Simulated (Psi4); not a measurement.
**CF4 (tetrafluoromethane) at TPSSh/aug-cc-pVDZ**

What is the energy change on altering one bond length of CF4 (tetrafluoromethane) at TPSSh/aug-cc-pVDZ? 

The results are computed with Psi4 1.11.

3 further runs of the same task are left out: 2 that didn't finish, 1 set aside as unsound or not needed.

**What is known from experiment.**

Reference works give the enthalpy of formation of the gas from the elements as −933.03 kJ/mol under standard conditions [1] and as −933.2 kJ/mol [2]; a compiled value for 0 K is −927.9 kJ/mol [3]. The last is the closest to a calculated reaction energy, but it still contains zero-point motion. That of the molecule amounts to roughly 45 kJ/mol and is offset only in part by that of the elements.

The mean static polarisability, from the dielectric constant, is compiled as 4.270 × 10⁻⁴⁰ C² m² J⁻¹ [5]. A compiled polarisability volume of 38.38 × 10⁻²⁵ cm³ [6] is the same quantity in other units, and the two agree. A dielectric measurement also takes in the vibrational polarisation, which is large for the strongly polar C–F bonds, so a purely electronic polarisability at fixed nuclei lies lower.

The compiled proton affinity is 529.3 kJ/mol [4]. X-ray photoelectron spectroscopy of the free molecule gave a C 1s binding energy of 301.8 ± 0.2 eV, a compiled value from work of 1970 [7].

Two values are less secure. The compiled F 1s binding energy, 695.0 ± 0.2 eV by the same technique [7], is an old one and lies somewhat below later determinations. The first ionisation energy is compiled as 16.0 eV [8], but CF₄⁺ dissociates promptly to CF₃⁺ and F, so this figure is unsuitable for comparison with an adiabatic energy.

Sources

[1] a printed reference work, on standard thermodynamic data of inorganic and organic substances
[2] a printed reference work, on thermochemical and physical properties of inorganic compounds
[3] a printed reference work, on standard thermodynamic properties of substances
[4] a printed reference work, on gas-phase proton affinities of small molecules
[5] a printed reference work, on molecular polarisabilities and hyperpolarisabilities of small molecules
[6] a printed reference work, on physical properties of adsorbate gases and vapors
[7] a printed reference work, on core-level binding energies of small gas molecules
[8] a printed reference work, on ionization and energy loss in detector gases

The runs below aren't set against these values.

## Step 1: Starting point

CF4: 5 atoms, total charge 0, spin state singlet. As SMILES, `FC(F)(F)F`. The coordinates come from a PBE0-D4/def2-TZVP relaxation.

Bond lengths: F1–C2 1.318 Å, C2–F3 1.318 Å, C2–F4 1.318 Å, C2–F5 1.318 Å. Angles: F1–C2–F3 109.5°, F1–C2–F4 109.5°, F1–C2–F5 109.5°, F3–C2–F4 109.5°, F3–C2–F5 109.5°, F4–C2–F5 109.5°.

## Step 2: Energy and gradient at TPSSh/aug-cc-pVDZ

calc.py

```python
import psi4

psi4.set_memory('1600 MB')
psi4.set_num_threads(1)
psi4.core.set_output_file('output.dat', False)

molecule = psi4.geometry("""
0 1
F     -0.850100     0.025300     0.989500
C      0.010000    -0.014700    -0.008300
F      1.157500    -0.501300     0.420100
F     -0.464000    -0.786000    -0.966200
F      0.196600     1.203000    -0.476700
units angstrom
symmetry c1
""")

psi4.set_options({
    'basis': 'aug-cc-pVDZ',
    'puream': True,
    'e_convergence': 1e-09,
    'd_convergence': 1e-08,
    'scf_type': 'pk',
    'dft_radial_points': 99,
    'dft_spherical_points': 590,
})

E, wfn = psi4.gradient('tpssh', return_wfn=True)
psi4.oeprop(wfn, 'MAYER_INDICES', 'LOWDIN_CHARGES', 'WIBERG_LOWDIN_INDICES')
print('gradient / Eh bohr^-1')
print(E.np.round(6))
print(f'energy = {wfn.energy():.10f} Eh')
```

Started as:

```sh
$ python calc.py
```

output.dat:

```text
[...]
  Running in c1 symmetry.
[...]
  Nuclear repulsion =  206.220055212762844
[...]
  Multiplicity = 1
[...]
  Nalpha       = 21
  Nbeta        = 21
[...]
    Number of basis functions: 115
[...]
   @RKS iter   1:  -437.44697430122056   -3.04873e-02   4.79254e-03 DIIS/ADIIS
[...]
   @RKS iter   9:  -437.53596882819596   -3.97904e-13   4.82412e-10 DIIS
[...]
    Orbital Energies [Eh]
    ---------------------
    Doubly Occupied:
       1A    -24.691683     2A    -24.691680     3A    -24.691669
       4A    -24.691653     5A    -10.466401     6A     -1.366913
       7A     -1.252279     8A     -1.252260     9A     -1.252237
      10A     -0.721611    11A     -0.629069    12A     -0.629062
      13A     -0.629055    14A     -0.490215    15A     -0.490211
      16A     -0.464574    17A     -0.464568    18A     -0.464563
      19A     -0.419201    20A     -0.419191    21A     -0.419187
[...]
  @RKS Final Energy:  -437.53596882819596
   => Energetics <=
    Nuclear Repulsion Energy =            206.2200552127628441
    One-Electron Energy =               -1017.1072246229055054
    Two-Electron Energy =                 416.0918088121554774
    DFT Exchange-Correlation Energy =     -42.7406082302088066
    Empirical Dispersion Energy =           0.0000000000000000
    VV10 Nonlocal Energy =                  0.0000000000000000
    Total Energy =                       -437.5359688281959620
[...]
 Multipole Moments:
 ------------------------------------------------------------------------------------
     Multipole            Electronic (a.u.)      Nuclear  (a.u.)        Total (a.u.)
 ------------------------------------------------------------------------------------
 L = 1.  Multiply by 2.5417464519 to convert [e a0] to [Debye]
 Dipole X            :         -0.0000029           -0.0000000           -0.0000029
 Dipole Y            :          0.0001301            0.0000257            0.0001558
 Dipole Z            :          0.0000938            0.0000129            0.0001066
 Magnitude           :                                                    0.0001889
[...]
  -Total Gradient:
     Atom            X                  Y                   Z
    ------   -----------------  -----------------  -----------------
       1        0.013019554887    -0.000608712467    -0.015085851547
       2       -0.000001981357     0.000044800881     0.000030578252
       3       -0.017365829973     0.007367762195    -0.006468401168
       4        0.007162401599     0.011666137931     0.014454805776
       5       -0.002802299338    -0.018418338243     0.007063763194
[...]
```

The script printed:

```text
gradient / Eh bohr^-1
[[ 1.3020e-02 -6.0900e-04 -1.5086e-02]
 [-2.0000e-06  4.5000e-05  3.1000e-05]
 [-1.7366e-02  7.3680e-03 -6.4680e-03]
 [ 7.1620e-03  1.1666e-02  1.4455e-02]
 [-2.8020e-03 -1.8418e-02  7.0640e-03]]
energy = -437.5359688282 Eh
```

It took 69 s on 1 thread of AMD EPYC 7R43 (Zen 3), shared host; peak memory 0.69 GiB.

## Step 3: The distorted shape: the energy at TPSSh/aug-cc-pVDZ

job.inp

```
memory 1600 mb

molecule m {
  0 1
  F     -1.33774657     0.48505868     2.41291570
  C      0.28760687     0.40946964     0.52734697
  F      2.45606760    -0.51007110     1.33690564
  F     -0.87683292    -1.48532473    -1.82585338
  F      0.64022976     2.71058914    -0.35780074
  units bohr
  symmetry c1
}

set basis aug-cc-pVDZ
set puream true
set e_convergence 1e-09
set d_convergence 1e-08
set scf_type pk
set dft_radial_points 99
set dft_spherical_points 590

e, wfn = energy('tpssh', return_wfn=True)
oeprop(wfn, 'MULLIKEN_CHARGES', 'MAYER_INDICES', 'WIBERG_LOWDIN_INDICES')
print_variables()
```

Started as:

```sh
$ psi4 -n 1 job.inp job.out
```

job.out:

```text
[...]
  Running in c1 symmetry.
[...]
  Nuclear repulsion =  193.204252162898598
[...]
  Multiplicity = 1
[...]
  Nalpha       = 21
  Nbeta        = 21
[...]
    Number of basis functions: 115
[...]
   @RKS iter   1:  -437.37771622724728   -3.02715e-01   5.06141e-03 ADIIS/DIIS
[...]
   @RKS iter  11:  -437.48771952086145   -2.95586e-12   2.44641e-09 DIIS
[...]
    Orbital Energies [Eh]
    ---------------------
    Doubly Occupied:
       1A    -24.725417     2A    -24.725415     3A    -24.725400
       4A    -24.636570     5A    -10.490077     6A     -1.367796
       7A     -1.276966     8A     -1.276947     9A     -1.131660
      10A     -0.737417    11A     -0.638855    12A     -0.638846
      13A     -0.600348    14A     -0.504303    15A     -0.504299
      16A     -0.469236    17A     -0.469225    18A     -0.444885
      19A     -0.430726    20A     -0.379025    21A     -0.379025
[...]
  @RKS Final Energy:  -437.48771952086145
   => Energetics <=
    Nuclear Repulsion Energy =            193.2042521628985980
    One-Electron Energy =                -991.1759490270696915
    Two-Electron Energy =                 403.0618792218132285
    DFT Exchange-Correlation Energy =     -42.5779018785035248
    Empirical Dispersion Energy =           0.0000000000000000
    VV10 Nonlocal Energy =                  0.0000000000000000
    Total Energy =                       -437.4877195208614467
[...]
 Multipole Moments:
 ------------------------------------------------------------------------------------
     Multipole            Electronic (a.u.)      Nuclear  (a.u.)        Total (a.u.)
 ------------------------------------------------------------------------------------
 L = 1.  Multiply by 2.5417464519 to convert [e a0] to [Debye]
 Dipole X            :          0.2246419            0.0182932            0.2429351
 Dipole Y            :          0.3656764            0.0297927            0.3954691
 Dipole Z            :          0.4540859            0.0369813            0.4910672
 Magnitude           :                                                    0.6756924
[...]
  Mulliken Charges: (a.u.)
   Center  Symbol    Alpha    Beta     Spin     Total
       1     F     4.65572  4.65572  0.00000 -0.31145
       2     C     2.30469  2.30469  0.00000  1.39062
       3     F     4.65574  4.65574  0.00000 -0.31148
       4     F     4.72812  4.72812  0.00000 -0.45624
       5     F     4.65573  4.65573  0.00000 -0.31146
   Total alpha = 21.00000, Total beta = 21.00000, Total charge = -0.00000
  Mayer Bond Indices:
[...]
```

Run time: 55 s. Hardware: 1 thread of AMD EPYC 7R43 (Zen 3), shared host; peak memory 0.69 GiB.

## Step 4: Summary of results

Level: TPSSh/aug-cc-pVDZ.

| quantity | value |
| --- | --- |
| first shape: total energy | -437.53597 Eh |
| first shape: dipole moment | 0.00 D |
| first shape: HOMO energy | -11.41 eV |
| first shape: LUMO energy | 0.30 eV |
| first shape: HOMO–LUMO gap | 11.71 eV |
| first shape: largest force on an atom | 1.025 eV/Å |
| distorted shape: total energy | -437.48772 Eh |
| distorted shape: dipole moment | 1.72 D |
| distorted shape: HOMO energy | -10.31 eV |
| distorted shape: LUMO energy | -2.55 eV |
| distorted shape: HOMO–LUMO gap | 7.77 eV |
| energy change with the C2–F4 bond stretched from 1.318 to 1.713 Å | 1.313 eV |

**Reading.** With the C2–F4 bond stretched from 1.318 to 1.713 Å the energy rises by 1.31 eV (127 kJ/mol). The first shape isn't relaxed at this level, so the change isn't measured from a minimum. The largest force (first shape) is 1.03 eV/Å: the shape isn't a stationary point for this species at this level.
